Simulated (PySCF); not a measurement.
# HS (SMILES [SH]) at 6 levels

Aim: a comparison of 6 runs (U-r2SCAN/6-31G*, U-wB97X-V/6-31G*, UB2PLYP/6-31G*, UM06-2X/6-31G*, UCCSDT/6-31G*, FCI/6-31G*) of HS. The job is set up through a Python script.

Program for the calculation: PySCF 2.14.0.

12 further runs of the same task are left out: 1 that didn't finish, 11 set aside as unsound or not needed.

**Experimental background.**

HS is a diatomic radical with a single S–H σ bond and an unpaired electron in a π orbital that is essentially a sulfur 3p lone-pair orbital. All values here are taken from reference works.

The ground-state bond length is 1.341 Å [9], in line with the usual equilibrium distance. The harmonic frequency of the same state is 2697.0 cm⁻¹ [9]; this is an older value, and later measurements run from about the same figure to some 15 cm⁻¹ above it. The bond dissociation energy D₀ is given as 3.53 eV [8], which is low against the usual value of about 3.6 eV. As a D₀, it is smaller than the well depth of a calculated potential curve by the zero-point energy, about 0.17 eV.

The bond is only weakly polar, with a dipole moment of 0.758 D [7].

Removing an electron from the π shell takes 10.4219 ± 0.0004 eV [4]. Adding one fills that shell and gives closed-shell HS⁻; the electron affinity is listed as 2.319 ± 0.01 eV [5] and as 2.314 eV [6], a difference that lies within the uncertainty of the first.

For the gas-phase enthalpy of formation, the values are 143.0 ± 0.8 kJ/mol at 298 K [3], 138.5 ± 8 kJ/mol at 298 K [2] and 145 ± 20 kJ/mol [1]. They span 6.5 kJ/mol and agree within their uncertainties, the first being much the most tightly bounded.

Sources

[1] a printed reference work, on thermochemical and electrochemical data tables
[2] a printed reference work, on heats of formation of free radicals
[3] a printed reference work, on enthalpies of formation of free radicals
[4] a printed reference work, on ionisation energies of gas-phase atoms and small molecules
[5] a printed reference work, on electron affinities from negative-ion charge transfer reactions
[6] a printed reference work, on electron affinities and ionization of atoms and molecules
[7] a printed reference work, on electric dipole moments of small molecules
[8] a printed reference work, on spectroscopic constants of diatomic molecules
[9] a printed reference work, on ab initio calculations of small molecule properties

The runs below aren't set against these values.

### Step 1. The system as given

HS has 2 atoms, charge 0, and is taken as a doublet. As SMILES, `[SH]`. The S1–H2 distance was set to 2.422 Å, away from the relaxed value.

### Step 2. The energy at U-r2SCAN/6-31G(d) (spherical functions) (run 1)

Input file input.py:

```python
from pyscf import gto, dft

mol = gto.Mole()
mol.atom = 'S 1.493893 -0.488318 0.768215; H -0.574560 0.187810 -0.295460'
mol.spin = 1
mol.verbose = 3
mol.charge = 0
mol.max_memory = 1860
mol.basis = '6-31g*'
mol.build()

mf = dft.UKS(mol, xc='r2scan')
mf.conv_tol = 1e-10
mf.grids.level = 5
mf.kernel()
if not mf.converged:
    mf = mf.newton().run(mf.mo_coeff, mf.mo_occ)

e_tot = mf.e_tot
print('E = %.10f Eh' % e_tot)
```

Started as:

```console
$ OMP_NUM_THREADS=1 python input.py
```

What it wrote:

```text
converged SCF energy = -398.561783288218  <S^2> = 0.77328909  2S+1 = 2.0231551
E = -398.5617832882 Eh
```

It took 4.5 s on 1 thread of AMD EPYC 7R43 (Zen 3), shared host; peak memory 0.19 GiB.

### Step 3. The energy at U-wB97X-V/6-31G(d) (spherical functions) (run 2)

Input file job.py:

```python
from pyscf import gto, dft

mol = gto.M(
    atom=[
    ('S', (1.493893, -0.488318, 0.768215)),
    ('H', (-0.574560, 0.187810, -0.295460)),
],
    verbose=3,
    spin=1,
    basis='6-31g*',
    max_memory=1860,
)

calc0 = dft.UKS(mol)
calc0.xc = 'wb97x-v'
calc0.nlcgrids.level = 1
calc0.grids.level = 5
calc0.conv_tol = 1e-10
calc0.kernel()
if not calc0.converged:
    calc0 = calc0.newton().run(calc0.mo_coeff, calc0.mo_occ)

etot = calc0.e_tot
print('E = %.10f Eh' % etot)
```

Started as:

```console
$ OMP_NUM_THREADS=1 python job.py
```

What it wrote:

```text
converged SCF energy = -398.512471716275  <S^2> = 0.75991156  2S+1 = 2.0098871
E = -398.5124717163 Eh
```

It took 8.1 s on 1 thread of AMD EPYC 7R43 (Zen 3), shared host; peak memory 0.18 GiB.

### Step 4. The energy at UB2PLYP/6-31G(d) (spherical functions) (run 3)

Input file start.xyz:

```xyz
2
HS
S      1.493893    -0.488318     0.768215
H     -0.574560     0.187810    -0.295460
```

Input file calc.py:

```python
from pyscf import gto, dft, mp

molecule = gto.M(
    atom='start.xyz',
    charge=0,
    basis='6-31g*',
    verbose=3,
    spin=1,
    max_memory=1860,
)

myscf = dft.UKS(molecule, xc='0.53*HF + 0.47*B88, 0.73*LYP')
myscf.grids.level = 5
myscf.conv_tol = 1e-10
myscf.kernel()
if not myscf.converged:
    myscf = myscf.newton().run(myscf.mo_coeff, myscf.mo_occ)

pt = mp.MP2(myscf, frozen=5).run()
e_final = myscf.e_tot + 0.27 * pt.e_corr
print('PT2 part  %.8f' % (0.27 * pt.e_corr))
print(f'total energy: {e_final:.8f} hartree')
```

Started as:

```console
$ OMP_NUM_THREADS=1 python calc.py
```

What it wrote:

```text
WARN: HOMO -0.277825621499051 >= LUMO -0.27782562149905

converged SCF energy = -398.40147632426  <S^2> = 0.75837249  2S+1 = 2.008355
E(UMP2) = -398.565240935184  E_corr = -0.163764610923447
E(SCS-UMP2) = -398.575537453691  E_corr = -0.174061129430921
PT2 part  -0.04421644
total energy: -398.44569277 hartree
```

It took 2.5 s on 1 thread of AMD EPYC 7R43 (Zen 3), shared host; peak memory 0.17 GiB.

Runs 4 to 5 aren't shown in full; the table further down has their settings and results.

### Step 5. A single-point energy at FCI/6-31G(d) (spherical functions) (run 6)

Input file input.py:

```python
from pyscf import gto, scf, mcscf

system = gto.M(
    atom='''
S        1.493893      -0.488318       0.768215
H       -0.574560       0.187810      -0.295460
''',
    max_memory=1860,
    verbose=3,
    spin=1,
    charge=0,
    basis='6-31g*',
)

mf = scf.ROHF(system)
mf.conv_tol = 1e-10
mf.kernel()
if not mf.converged:
    mf = mf.newton().run(mf.mo_coeff, mf.mo_occ)

cas = mcscf.CASCI(mf, mf.mo_coeff.shape[-1] - 5, (system.nelec[0] - 5, system.nelec[1] - 5))  # full CI above the frozen core
cas.fix_spin_(ss=0.75)
cas.kernel()
e_tot = cas.e_tot
print('E = %.10f Eh' % e_tot)
```

Started as:

```console
$ OMP_NUM_THREADS=1 python input.py
```

What it wrote:

```text
converged SCF energy = -397.904495469915
CASCI E = -398.086253615617  E(CI) = -11.8748922537112  S^2 = 0.7500000
E = -398.0862536156 Eh
```

Run time: 18 s. Hardware: 1 thread of AMD EPYC 7R43 (Zen 3), shared host; peak memory 0.25 GiB.

### Step 6. Overview of the runs

```
run                                   level  nlc grid  frozen core orbitals  energy (Eh)  dipole moment (D) of the reference  HOMO energy (eV)  LUMO energy (eV)  wall time
  1   U-r2SCAN/6-31G* (spherical functions)         –                     –  -398.561783                                0.77             -6.34             -5.57      4.5 s
  2  U-wB97X-V/6-31G* (spherical functions)         1                     –  -398.512472                                0.77             -9.88             -2.62      8.1 s
  3    UB2PLYP/6-31G* (spherical functions)         –                     5  -398.445693                                0.66             -8.53             -3.47      2.5 s
  4    UM06-2X/6-31G* (spherical functions)         –                     –  -398.554820                                0.88             -8.53             -3.87      3.9 s
  5     UCCSDT/6-31G* (spherical functions)         –                     5  -398.085735                                0.65            -10.51             -1.46      3.6 s
  6        FCI/6-31G* (spherical functions)         –                     5  -398.086254                                0.68                 –                 –       18 s
```

### Step 7. Results

| quantity | value |
| --- | --- |
| run 6: total energy | -398.08625 Eh |
| run 6: dipole moment (Hartree–Fock density) | 0.68 D |
| run 6: correlation energy (5 core orbitals frozen) | -181.8 mEh |

In words: Against full CI in this basis: UCCSDT +0.5 mEh. Over runs 1, 2, 3, 4 the dipole moment (its size) runs from 0.66 D (UB2PLYP/6-31G*) to 0.88 D (UM06-2X/6-31G*). A double hybrid's value is that of its SCF part. Totals of different functionals can't be ranked against each other. All runs together took 41 s, the longest 18 s.
